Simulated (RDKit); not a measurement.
# C2H2O2 (glyoxal) at 3 levels

Wanted: a comparison of 3 runs (MMFF94, UFF, extended Hückel) of C2H2O2 (glyoxal). 

The results are computed with RDKit 2026.09.1.

1 further run of the same task is left out (set aside as unsound or not needed).

**Experimental background.**

The structural and thermochemical values given here for gaseous glyoxal are compiled in reference works.

Electron diffraction combined with ultraviolet spectroscopic data gives $r_g$ bond lengths of $1.526 \pm 0.003$ Å for C–C, $1.212 \pm 0.002$ Å for C=O and $1.132 \pm 0.008$ Å for C–H [1]. The accompanying angles are $121.2 \pm 0.2^\circ$ for C–C=O and $112.2 \pm 1.7^\circ$ for H–C–C [1].

Ultraviolet spectroscopy gives a C–H length $r_0$ of $1.109 \pm 0.008$ Å in the ground state $X\,^1A_g$ and $1.115 \pm 0.01$ Å in the excited state $A\,^1A_u$ [1]. The two states thus agree within their uncertainties. The ground-state $r_0$ is 0.023 Å shorter than $r_g$, and the different definitions probably account for much of this: $r_g$ is a thermal average of the internuclear distance, whereas $r_0$ is an effective length derived from ground-state rotational constants. Anharmonic stretching makes the C–H $r_g$ longer than the equilibrium distance by roughly 0.02 Å.

The standard enthalpy of formation of the gas from the elements is $-212$ kJ/mol [2]. A comparison with electronic energies requires thermal terms and the zero-point energy, which is roughly 90 kJ/mol for the molecule and is partly offset by that of the elements.

Sources

[1] a printed reference work, on structures of free polyatomic molecules
[2] a printed reference work, on standard thermodynamic properties of inorganic and organic substances

This is context; the session makes no direct comparison.

## Step 1: Starting point

C2H2O2 has 6 atoms, charge 0, and is taken as a singlet. As SMILES, `O=CC=O`. The shape is that of a GFN2-xTB optimisation. This is one conformer, not always the lowest.

Bond lengths: O1–C2 1.197 Å, C2–C3 1.517 Å, C3–O4 1.197 Å, C2–H5 1.104 Å, C3–H6 1.104 Å. Angles: O1–C2–C3 123.1°, C2–C3–O4 123.1°, O1–C2–H5 123.2°, C3–C2–H5 113.6°, C2–C3–H6 113.7°, O4–C3–H6 123.2°.

## Step 2: The energy at MMFF94 (run 1)

Contents of mol.sdf:

```

     RDKit          3D

  6  5  0  0  0  0  0  0  0  0999 V2000
    1.1603   -0.2923   -1.2530 O   0  0  0  0  0  0  0  0  0  0  0  0
    0.5242    0.3206   -0.4452 C   0  0  0  0  0  0  0  0  0  0  0  0
   -0.5250   -0.3203    0.4437 C   0  0  0  0  0  0  0  0  0  0  0  0
   -1.1349    0.2853    1.2771 O   0  0  0  0  0  0  0  0  0  0  0  0
    0.6464    1.4049   -0.2748 H   0  0  0  0  0  0  0  0  0  0  0  0
   -0.6710   -1.3981    0.2522 H   0  0  0  0  0  0  0  0  0  0  0  0
  2  1  2  0
  3  2  1  0
  4  3  2  0
  5  2  1  0
  6  3  1  0
M  END
$$$$
```

Contents of ff.py:

```python
import json
import numpy as np
from rdkit import Chem
from rdkit.Chem import AllChem

m = Chem.MolFromMolFile("mol.sdf", removeHs=False)
symbols = [a.GetSymbol() for a in m.GetAtoms()]
start = m.GetConformer().GetPositions().copy()

props = AllChem.MMFFGetMoleculeProperties(m, mmffVariant="MMFF94")
ff = AllChem.MMFFGetMoleculeForceField(m, props)
e = ff.CalcEnergy()
g = np.array(ff.CalcGrad()).reshape(-1, 3)
print(f"MMFF94 energy {e:.5f} kcal/mol, gradient norm {np.linalg.norm(g):.4f} kcal/mol/angstrom")
print("atom  type  charge   gradient")
for i, a in enumerate(symbols):
    print(f"{a:<2}{i + 1:<3} {props.GetMMFFAtomType(i):4d} {props.GetMMFFPartialCharge(i):8.4f}  " + " ".join(f"{c:9.4f}" for c in g[i]))
names = ["Bond", "Angle", "StretchBend", "Oop", "Torsion", "VdW", "Ele"]
terms = []
for name in names:
    for other in names:
        getattr(props, f"SetMMFF{other}Term")(other == name)
    terms.append(AllChem.MMFFGetMoleculeForceField(m, props).CalcEnergy())
    print(f"{name:<12} {terms[-1]:11.5f} kcal/mol")
json.dump(dict(symbols=symbols, start=start.tolist(), energy=e, gradient=g.tolist(), charges_other=[props.GetMMFFPartialCharge(i) for i in range(len(symbols))], atom_types=[str(props.GetMMFFAtomType(i)) for i in range(len(symbols))], energy_term_names=names, energy_terms=terms), open("results.json", "w"))
```

On the command line:

```
$ python ff.py
```

Output:

```text
MMFF94 energy 18.63450 kcal/mol, gradient norm 98.1574 kcal/mol/angstrom
atom  type  charge   gradient
O 1      7  -0.5700   -19.0241   29.1206   27.5348
C 2      3   0.5100    23.0454  -35.0310  -33.2995
C 3      3   0.5100   -22.1031   34.8140   33.4772
O 4      7  -0.5700    18.2802  -28.8905  -27.8812
H 5      5   0.0600     2.5576    2.0843   -2.0713
H 6      5   0.0600    -2.7561   -2.0973    2.2400
Bond             1.46061 kcal/mol
Angle            1.44044 kcal/mol
StretchBend     -0.72116 kcal/mol
Oop              0.00028 kcal/mol
Torsion         -0.81872 kcal/mol
VdW              0.36052 kcal/mol
Ele             16.91254 kcal/mol
```

Wall time 0.14 s (1 thread of Arm Neoverse V2, shared host).

## Step 3: A single-point energy at UFF (run 2)

Contents of mol.xyz:

```xyz
6

O      1.160280    -0.292310    -1.252950
C      0.524210     0.320590    -0.445230
C     -0.525050    -0.320280     0.443690
O     -1.134890     0.285280     1.277120
H      0.646420     1.404860    -0.274820
H     -0.670970    -1.398140     0.252180
```

Contents of job.py:

```python
import json
import numpy as np
from rdkit import Chem
from rdkit.Chem import AllChem
from rdkit.Chem import rdDetermineBonds

molecule = Chem.MolFromXYZFile("mol.xyz")
rdDetermineBonds.DetermineBonds(molecule, charge=0)
print("perceived SMILES:", Chem.MolToSmiles(Chem.RemoveHs(molecule)))
symbols = [a.GetSymbol() for a in molecule.GetAtoms()]
start = molecule.GetConformer().GetPositions().copy()

ff = AllChem.UFFGetMoleculeForceField(molecule)
e = ff.CalcEnergy()
g = np.array(ff.CalcGrad()).reshape(-1, 3)
print(f"UFF energy {e:.5f} kcal/mol, gradient norm {np.linalg.norm(g):.4f} kcal/mol/angstrom")
json.dump(dict(symbols=symbols, start=start.tolist(), energy=e, gradient=g.tolist()), open("results.json", "w"))
```

On the command line:

```
$ python job.py
```

Output:

```text
perceived SMILES: O=CC=O
UFF energy 10.09597 kcal/mol, gradient norm 272.7111 kcal/mol/angstrom
```

It took 0.14 s on 1 thread of Arm Neoverse V2, shared host.

## Step 4: Energy and one-electron properties at extended Hückel (run 3)

mol.xyz is that of step 3.

Contents of job.py:

```python
# eht eht with RDKit
import json
import numpy as np
from rdkit import Chem
from rdkit.Chem import AllChem
from rdkit.Chem import rdDetermineBonds
from rdkit.Chem import rdEHTTools

mol = Chem.MolFromXYZFile("mol.xyz")
symbols = [a.GetSymbol() for a in mol.GetAtoms()]
start = mol.GetConformer().GetPositions().copy()

ok, res = rdEHTTools.RunMol(mol, keepOverlapAndHamiltonianMatrices=True)
if not ok:
    raise RuntimeError("the extended Hueckel run failed")
eps = np.array(res.GetOrbitalEnergies())
nel = res.numElectrons
homo = (nel + 1) // 2 - 1
print(f"{res.numOrbitals} orbitals, {nel} valence electrons, sum of one-electron energies {res.totalEnergy:.4f} eV")
for i in range(max(0, homo - 5), min(len(eps), homo + 4)):
    print(f"{i + 1:4d} {eps[i]:10.4f} eV", "(HOMO)" if i == homo else "(LUMO)" if i == homo + 1 else "")
q = np.array(res.GetAtomicCharges())
print("Mulliken charges:", " ".join(f"{a}{i + 1}={c:+.3f}" for i, (a, c) in enumerate(zip(symbols, q))))
op = res.GetReducedOverlapPopulationMatrix()
pairs = [(k, i, op[i * (i + 1) // 2 + k]) for i in range(len(symbols)) for k in range(i) if abs(op[i * (i + 1) // 2 + k]) > 0.1]
print("reduced overlap populations above 0.1")
for k, i, p in pairs:
    print(f"  {symbols[k]}{k + 1}-{symbols[i]}{i + 1} {p:7.3f}")
json.dump(dict(symbols=symbols, start=start.tolist(), energy=res.totalEnergy * 23.060548, homo=eps[homo], lumo=eps[homo + 1] if homo + 1 < len(eps) else None, orbital_energies=eps.round(4).tolist(), charges_mulliken=q.tolist(), bond_orders=[[k + 1, i + 1, round(p, 4)] for k, i, p in pairs], nel=nel), open("results.json", "w"))
```

On the command line:

```
$ python job.py
```

Output:

```text
18 orbitals, 22 valence electrons, sum of one-electron energies -433.9579 eV
   6   -15.7109 eV
   7   -15.6525 eV
   8   -15.3504 eV
   9   -15.0718 eV
  10   -14.4762 eV
  11   -12.8240 eV (HOMO)
  12   -10.9810 eV (LUMO)
  13    -7.4146 eV
  14     5.3437 eV
Mulliken charges: O1=-0.952 C2=+0.934 C3=+0.935 O4=-0.952 H5=+0.018 H6=+0.017
reduced overlap populations above 0.1
  O1-C2   0.991
  C2-C3   0.801
  C3-O4   0.991
  C2-H5   0.774
  C3-H6   0.774
```

Wall time 0.14 s (1 thread of Arm Neoverse V2, shared host).

Atomic charges (e):

```tsv
atom	Mulliken
O1	-0.952
C2	+0.934
C3	+0.935
O4	-0.952
H5	+0.018
H6	+0.017
```

## Step 5: All runs side by side

```tsv
run	level	task	energy (Eh)	largest force (eV/Å)	wall time
1	MMFF94	energy	0.029696	2.322	0.14 s
2	UFF	energy	0.016089	7.318	0.14 s
3	extended Hückel	properties	-15.947658	–	0.14 s
```

## Step 6: Results

| quantity | value |
| --- | --- |
| run 3: sum of orbital energies | -15.94766 Eh |
| run 3: HOMO energy | -12.82 eV |
| run 3: LUMO energy | -10.98 eV |
| run 3: HOMO–LUMO gap | 1.84 eV |

What this shows: Force-field and semi-empirical energies have zeros of their own, so their totals don't compare. All runs together took 0.42 s, the longest 0.14 s.
